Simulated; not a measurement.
# NClO (nitrosyl chloride): BHLYP/STO-3G

Aim: the energy change on altering one bond length of NClO (nitrosyl chloride) at BHLYP/STO-3G, from 2 runs. 

The calculation is run with an electronic-structure code.

51 further runs of the same task are left out: 3 that didn't finish, 48 set aside as unsound or not needed.

**Experimental background.**

Nitrosyl chloride is a bent triatomic molecule in which nitrogen is the central atom, bonded to oxygen and to chlorine. The properties below refer to the gas and are compiled values from reference works.

The Cl–N–O angle is 113.3° in the r0 structure, which is an effective geometry for the ground vibrational level [6]. The rotational constants of that level are A0 = 2.849 cm⁻¹, B0 = 0.191 cm⁻¹ and C0 = 0.179 cm⁻¹ [6]. Since B0 and C0 differ by only 0.012 cm⁻¹ while A0 is some fifteen times larger, the molecule is a near-prolate asymmetric top. Its total dipole moment is 1.9 D [5], and its first ionisation energy is 10.87 ± 0.01 eV [4].

The enthalpy of formation of the gas from the elements is 51.71 kJ/mol at 298.15 K [1]; a second work lists the standard value as 51.7 kJ/mol [3]. For the ideal gas at 0 K it is 12.83 ± 0.2 kcal/mol [2], or about 54 kJ/mol. The difference of about 2 kJ/mol between the two temperatures is in line with the heat contents involved, as the elements together take up slightly more heat on warming than the compound does. Zero-point motion makes the 0 K enthalpy higher, by roughly 0.7 kcal/mol, than the static energy difference between the molecule and its elements.

Sources

[1] a printed reference work, on standard thermodynamic data of inorganic substances
[2] a printed reference work, on enthalpies of formation of small gas molecules
[3] a printed reference work, on standard thermodynamic properties of inorganic substances
[4] a printed reference work, on gas-phase ionization energies and ion thermochemistry of chlorine compounds
[5] a printed reference work, on dielectric and surface properties of inorganic substances
[6] a printed reference work, on rotational constants and geometry of small molecules

This is context; the session makes no direct comparison.

## 1. Starting point

NClO: 3 atoms, total charge 0, spin state singlet. SMILES: `O=NCl`. The shape is that of a GFN2-xTB optimisation.

Bond lengths: O1–N2 1.163 Å, N2–Cl3 1.793 Å. Angles: O1–N2–Cl3 115.6°.

## 2. A single-point energy at BHLYP/STO-3G

Contents of input.yaml:

```yaml
crystal:
  periodic: [false, false, false]
  atoms:
    - {symbol: O, position_ang: [0.995450, -0.326040, 0.512650]}
    - {symbol: "N", position_ang: [0.005860, -0.551390, -0.056070]}
    - {symbol: Cl, position_ang: [-1.001310, 0.877440, -0.456580]}
basis:
  gaussian:
    orbitals: STO-3G
hamiltonian:
  xc: {name: BHLYP}
accuracy: high
```

Run with:

```
$ dft run input.yaml --threads 1 --pin off --max-ram 2610MiB --events-out events.jsonl --progress --plain --runs-dir runs
```

Standard output:

```text
Warning: RAYON_NUM_THREADS=1 ignored (pool sized by the plan → 1); use --threads N
Functional definition: BHLYP
  name "BHLYP"
  parameter a = 0.5
  exchange = (1 - a)*b88_x + a*exact_x
  correlation = lyp_c
328 factors; integrals over basis functions are off by at most 3.2e-8 eV
mean field evaluation 1: about -15869.2460 eV, gradient 2.1e1 eV
mean field evaluation 2: about -15869.2495 eV, gradient 2.4e1 eV
mean field evaluation 4: about -15871.3598 eV, gradient 4.1e-1 eV
mean field evaluation 8: about -15871.4091 eV, gradient 3.8e-2 eV
mean field evaluation 16: about -15871.4091 eV, gradient 2.5e-7 eV
mean field -15871.40908547 eV, -583.2635258635 hartree, gradient 4.9e-8 eV, S^2 0.000000; 0 other end points of the search recorded, 0 dependent functions left out
reference -15871.40909903 eV, -583.2635263620 hartree; 16, 16 occupied and 3, 3 virtual orbitals, 328 factors
Total energy: -15871.40909903 eV, -583.2635263620 hartree
```

Run time: 0.83 s. Hardware: 1 thread of Arm Neoverse V1, shared host.

## 3. The distorted shape

Contents of job.yaml:

```yaml
basis:
  gaussian: {orbitals: STO-3G}
crystal:
  periodic: [false, false, false]
  atoms:
    - symbol: O
      position_ang: [1.247257, -0.683268, 0.612783]
    - symbol: N
      position_ang: [0.257667, -0.908618, 0.044063]
    - symbol: Cl
      position_ang: [-1.001310, 0.877440, -0.456580]
hamiltonian: {xc: {name: BHLYP}}
accuracy: high
```

Run with:

```
$ dft run job.yaml --threads 1 --pin off --max-ram 2610MiB --events-out events.jsonl --progress --plain --runs-dir runs
```

Standard output:

```text
Warning: RAYON_NUM_THREADS=1 ignored (pool sized by the plan → 1); use --threads N
Functional definition: BHLYP
  name "BHLYP"
  parameter a = 0.5
  exchange = (1 - a)*b88_x + a*exact_x
  correlation = lyp_c
316 factors; integrals over basis functions are off by at most 3.2e-8 eV
mean field evaluation 1: about -15867.0060 eV, gradient 1.5e1 eV
mean field evaluation 2: about -15796.8676 eV, gradient 8.7e1 eV
mean field evaluation 4: about -15871.0057 eV, gradient 1.0e0 eV
mean field evaluation 8: about -15871.0491 eV, gradient 3.4e-1 eV
mean field evaluation 16: about -15871.0497 eV, gradient 1.6e-5 eV
mean field -15871.04972874 eV, -583.2503197472 hartree, gradient 2.4e-8 eV, S^2 0.000000; 0 other end points of the search recorded, 0 dependent functions left out
reference -15871.04974310 eV, -583.2503202751 hartree; 16, 16 occupied and 3, 3 virtual orbitals, 316 factors
Total energy: -15871.04974310 eV, -583.2503202751 hartree
```

It took 0.81 s on 1 thread of Arm Neoverse V1, shared host.

## 4. Summary of results

Level: BHLYP/STO-3G.

| quantity | value |
| --- | --- |
| first shape: total energy | -583.26353 Eh |
| distorted shape: total energy | -583.25032 Eh |
| energy change with the N2–Cl3 bond stretched from 1.793 to 2.242 Å | 0.359 eV |

What this shows: With the N2–Cl3 bond stretched from 1.793 to 2.242 Å the energy rises by 0.36 eV (8.3 kcal/mol). The first shape isn't relaxed at this level, so the change isn't measured from a minimum. The minimal basis adds a large error of its own.
